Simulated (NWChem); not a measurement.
**One shape, several levels: Cl2 (SMILES ClCl)**

Aim: a comparison of 6 runs (PBE0/def2-SVP, B3LYP/6-31G*, r2SCAN/aug-cc-pVTZ, MP2/6-31G**, MP2/aug-cc-pVTZ, CCSD(T)/aug-cc-pVTZ) of Cl2. 

The calculation is run with NWChem 7.3.0.

2 further runs of the same task are left out: 2 set aside as unsound or not needed. Runs told in other sessions of the task aren't counted.

**What is known from experiment.**

Molecular chlorine, $\mathrm{Cl_2}$: measured properties

Chlorine is a diatomic gas under ordinary conditions. The values below are compiled ones from reference works and describe the gaseous molecule.

Spectroscopy gives an equilibrium bond length of $0.1989\ \mathrm{nm}$ [7]. Another compilation has $1.99\ \text{Å}$ [2], and an old value from band spectra is $1.98\ \text{Å}$ [8]. The harmonic constant of the stretching vibration is listed as $559.7\ \mathrm{cm^{-1}}$ [2]. An older spectroscopic value of $564.9\ \mathrm{cm^{-1}}$ [7] is doubtful, since it lies above the usual harmonic constant of about $560\ \mathrm{cm^{-1}}$, and the observed fundamental is lower still.

The spectroscopic dissociation energy $D_0$ is $2.481\ \mathrm{eV}$ [7]. The bond dissociation energy at $298\ \mathrm{K}$, from thermochemical data, is $58.2\ \mathrm{kcal/mol}$ [5], or about $2.5\ \mathrm{eV}$; the same figure is also tabulated simply as the bond energy [6]. The value at $298\ \mathrm{K}$ is expected to exceed $D_0$ by about $0.04\ \mathrm{eV}$, because it includes the thermal enthalpy of the atoms and the molecule. A static calculation without spin-orbit coupling should give a well deeper than $D_0$ by roughly $0.1\ \mathrm{eV}$, about one third of it from zero-point energy and the rest from the spin-orbit lowering of the two free atoms.

The first ionization energy is given as $11.48 \pm 0.01\ \mathrm{eV}$ [1] and as $11.50\ \mathrm{eV}$ [2]. For the electron affinity there are two older values, $2.44\ \mathrm{eV}$ [13] and $2.5\ \mathrm{eV}$ [12]. Both are close to the accepted adiabatic affinity of about $2.4\ \mathrm{eV}$; the vertical affinity is much smaller, as the bond lengthens considerably in the anion.

The mean polarizability volume is $4.50\ \text{Å}^3$ from molar refraction [11]. Other compiled values are $4.6 \times 10^{-30}\ \mathrm{m^3}$ [10] and an older $46.1 \times 10^{-25}\ \mathrm{cm^3}$ [9], which agree with each other at about $4.6\ \text{Å}^3$.

The molar heat capacity of the gas at constant pressure is $34.13\ \mathrm{J\,K^{-1}\,mol^{-1}}$ at $288.15\ \mathrm{K}$ and $1\ \mathrm{atm}$ [4]. At constant volume it is $6.01\ \mathrm{cal\,K^{-1}\,mol^{-1}}$ at room temperature [3], slightly below the usual value of roughly $6.1$ in the same unit.

Sources

[1] a printed reference work, on ionization potentials of molecular species
[2] a printed reference work, on atomic polarizabilities and spectroscopic constants of diatomic molecules
[3] a printed reference work, on kinetic theory and specific heats of gases
[4] a printed reference work, on heat capacities of gases and energy equipartition
[5] a printed reference work, on bond dissociation energies of gaseous molecules
[6] a printed reference work, on lone pairs, electronegativity and diatomic bond energies
[7] a printed reference work, on molecular spectroscopy data for small molecules
[8] a printed reference work, on interatomic potentials and constants of diatomic molecules
[9] a printed reference work, on high-pressure gas chromatography with supercritical mobile phases
[10] a printed reference work, on induced dipole interactions and molecular polarizabilities
[11] a printed reference work, on dipole moments and polarizabilities of small molecules
[12] a printed reference work, on ionization and excitation processes in gas plasmas
[13] a printed reference work, on molecular dipole moments, polarizabilities and electron affinities

The runs below aren't set against these values.

## (1) Starting point

Cl2 has 2 atoms, charge 0, and is taken as a singlet. SMILES: `ClCl`. The coordinates come from a PBE0-D4/def2-TZVP relaxation.

Bond lengths: Cl1–Cl2 1.982 Å.

## (2) Energy and forces at PBE0/def2-SVP (run 1)

File cl2.nw:

```
start cl2
memory total 2200 mb

geometry noautosym nocenter noautoz
   Cl     0.845690    -0.281600     0.433600
   Cl    -0.845690     0.281600    -0.433600
end

basis spherical bse
   * library def2-SVP
end

dft
   xc pbe0
   grid xfine
   convergence energy 1e-08
   iterations 100
   mulliken
end

task dft gradient
```

Run with:

```console
$ nwchem cl2.nw > cl2.out
```

Output:

```text
[...]
          Wavefunction type:  closed shell.
          No. of atoms     :     2
          No. of electrons :    34
[...]
          Charge           :     0
          Spin multiplicity:     1
[...]
          AO basis - number of functions:    36
[...]
              XC Information
              --------------
                         PBE0 Method XC Functional
                     Hartree-Fock (Exact) Exchange  0.250
          PerdewBurkeErnzerhof Exchange Functional  0.750
            Perdew 1991 LDA Correlation Functional  1.000 local
           PerdewBurkeErnz. Correlation Functional  1.000 non-local
[...]
 d= 0,ls=0.0,diis     1   -919.7384950187 -9.97D+02  1.30D-02  2.51D-01     0.3
[...]
 d= 0,ls=0.0,diis     6   -919.7614386988 -7.37D-09  3.45D-07  2.31D-10     1.1
         Total DFT energy =     -919.761438698829
      One electron energy =    -1423.420494275709
           Coulomb energy =      482.697573459408
    Exchange-Corr. energy =      -56.182656046806
 Nuclear repulsion energy =       77.144138164278
[...]
      Total Density - Mulliken Population Analysis
     ---------------------------------------------
    Atom       Charge   Shell Charges
 -----------   ------   -------------------------------------------------------
    1 Cl  17    17.00   2.00  1.99  1.29  0.68  5.93  2.10  2.97  0.04
    2 Cl  17    17.00   2.00  1.99  1.29  0.68  5.93  2.10  2.97  0.04
[...]
  wavefunction    = closed shell
                         DFT ENERGY GRADIENTS
    atom               coordinates                        gradient
                 x          y          z           x          y          z
   1 Cl      1.598122  -0.532147   0.819385   -0.014254   0.004746  -0.007308
   2 Cl     -1.598122   0.532147  -0.819385    0.014254  -0.004746   0.007308
[...]
```

Run time: 1.9 s. Hardware: 1 thread of Intel Xeon 6975P-C (Granite Rapids), shared host; peak memory 0.11 GiB.

## (3) Energy and gradient at B3LYP/6-31G(d) (Cartesian functions) (run 2)

File work.xyz:

```xyz
2
Cl2
Cl     0.845690    -0.281600     0.433600
Cl    -0.845690     0.281600    -0.433600
```

File run.py:

```python
from ase.io import read
from ase.calculators.nwchem import NWChem

molecule = read('work.xyz')

calc = NWChem(
    label='work',
    theory='dft',
    memory='2200 mb',
    basis='6-31G*',
    dft={'xc': 'b3lyp', 'mult': '1', 'grid': 'xfine', 'convergence': 'energy 1e-08', 'iterations': '100', 'mulliken': None},
)
molecule.calc = calc

forces = molecule.get_forces()
print("Total energy (eV):", round(molecule.get_potential_energy(), 6))
print("forces (eV/A):")
for s, f in zip(molecule.symbols, forces):
    print(f"{s:2s} {f[0]:10.5f} {f[1]:10.5f} {f[2]:10.5f}")
print("dipole (e A):", molecule.get_dipole_moment().round(4))
```

Run with:

```console
$ export ASE_NWCHEM_COMMAND="nwchem PREFIX.nwi > PREFIX.nwo"
$ python run.py
```

Output:

```text
Total energy (eV): -25043.962169
forces (eV/A):
Cl    1.01898   -0.33928    0.52245
Cl   -1.01898    0.33928   -0.52245
dipole (e A): [-0.  0. -0.]
```

The calculator wrote work.nwi:

```
title "work"

permanent_dir work

scratch_dir work

start work

geometry units angstrom nocenter noautosym noautoz
  Cl 8.4569000000000005e-01 -2.8160000000000002e-01 4.3359999999999999e-01
  Cl -8.4569000000000005e-01 2.8160000000000002e-01 -4.3359999999999999e-01
end

memory 2200 mb

basis noprint
   * library 6-31G*
end

dft
  xc b3lyp
  mult 1
  grid xfine
  convergence energy 1e-08
  iterations 100
  mulliken
end

task dft gradient
```

work.nwo:

```text
Northwest Computational Chemistry Package (NWChem) 7.3.0
             --------------------------------------------------------

           Job information
           ---------------

    nwchem branch   = 7.3.0
    use scalapack   = T
    input           = work.nwi
    prefix          = work.
    data base       = work/work.db
    status          = startup
    nproc           =        1

           Memory information
           ------------------

    heap     =     72089600 doubles =      550.0 Mbytes
    stack    =     72089597 doubles =      550.0 Mbytes
    global   =    144179200 doubles =     1100.0 Mbytes (distinct from heap & stack)
    total    =    288358397 doubles =     2200.0 Mbytes
    verify   = yes
    hardfail = no

[... 70 lines left out ...]
  convergence criterion.
[... 38 lines left out ...]
          Spatial weights used:  Erf1
[... 72 lines left out ...]
         Total DFT energy =     -920.348641815860
[... 3 lines left out ...]
 Nuclear repulsion energy =       77.144138164278
[... 338 lines left out ...]
          Convergence on gradient requested:  5.00D-04
[... 25 lines left out ...]
          total energy or number of iterations.
[... 18 lines left out ...]
                            NWChem DFT Gradient Module
                            --------------------------

                                       work

  charge          =   0.00
  wavefunction    = closed shell

                         DFT ENERGY GRADIENTS

    atom               coordinates                        gradient
                 x          y          z           x          y          z
   1 Cl      1.598122  -0.532147   0.819385   -0.019816   0.006598  -0.010160
   2 Cl     -1.598122   0.532147  -0.819385    0.019816  -0.006598   0.010160

                 ----------------------------------------
                 |  Time  |  1-e(secs)   |  2-e(secs)   |
                 ----------------------------------------
                 |  CPU   |       0.00   |       0.21   |
                 ----------------------------------------
                 |  WALL  |       0.00   |       0.21   |
                 ----------------------------------------

 Task  times  cpu:        2.3s     wall:        2.3s
 Total times  cpu:        2.3s     wall:        2.3s
```

Wall time 3.3 s (1 thread of Intel Xeon 6975P-C (Granite Rapids), shared host); peak memory 0.11 GiB.

Runs 3 to 5 aren't shown in full; the table further down has their settings and results.

## (4) The energy at CCSD(T)/aug-cc-pVTZ (run 6)

File a.nw:

```
START a
TITLE "Cl2 ccsd(t)"
memory 2200 mb
charge 0

GEOMETRY noautosym nocenter noautoz
 Cl    0.845690   -0.281600    0.433600
 Cl   -0.845690    0.281600   -0.433600
END

BASIS spherical bse
 * library aug-cc-pVTZ
END

SCF
 thresh 1e-08
 maxiter 80
 print medium
END

CCSD
 freeze core 10
 maxiter 60
END

TASK ccsd(t) energy
```

Run with:

```console
$ nwchem a.nw > a.out
```

Output:

```text
[...]
  functions       =   100
[...]
  wavefunction    = RHF
[...]
         Total SCF energy =   -919.000060748356
      One-electron energy =  -1423.434045959779
      Two-electron energy =    427.289847047145
 Nuclear repulsion energy =     77.144138164278
        Time for solution =     36.8s
[...]
 Total MP2 energy:           -919.386973716011880
[...]
             energy      energy      error      ampl     ampl      Block
                                                time     time      time
[...]
 Total CCSD energy:           -919.418343564204747
[...]
 Total CCSD+T(CCSD) energy:           -919.437441956000839
[...]
 Total CCSD(T) energy:                -919.437236619958185
[...]
```

Run time: 2.7 min. Hardware: 1 thread of Intel Xeon 6975P-C (Granite Rapids), shared host; peak memory 0.22 GiB.

## (5) All runs side by side

```
run                               level  Cartesian functions  integration grid  energy (Eh)  dipole moment (D) of the reference  HOMO energy (eV)  LUMO energy (eV)  wall time
  1                       PBE0/def2-SVP                   no             xfine  -919.761439                                0.00             -8.50             -2.81      1.9 s
  2  B3LYP/6-31G* (Cartesian functions)                  yes             xfine  -920.348642                                0.00             -8.40             -3.35      3.3 s
  3                  r2SCAN/aug-cc-pVTZ                   no              fine  -920.340962                                0.00                 –                 –       29 s
  4   MP2/6-31G** (spherical functions)                   no                 –  -919.163829                                0.00            -12.18              1.00      4.2 s
  5                     MP2/aug-cc-pVTZ                   no                 –  -919.386974                                0.00            -12.07              0.71       93 s
  6                 CCSD(T)/aug-cc-pVTZ                   no                 –  -919.437237                                   –            -12.07              0.71    2.7 min
```

## (6) Outcome

```
                                           quantity          value
                                run 6: total energy  -919.43724 Eh
         run 6: HOMO energy (Hartree–Fock orbitals)      -12.07 eV
         run 6: LUMO energy (Hartree–Fock orbitals)        0.71 eV
       run 6: HOMO–LUMO gap (Hartree–Fock orbitals)       12.78 eV
run 6: correlation energy (10 core orbitals frozen)     -437.2 mEh
                              run 6: (T) correction     -18.89 mEh
```

Totals of different functionals can't be ranked against each other. All runs together took 4.9 min, the longest 2.7 min.
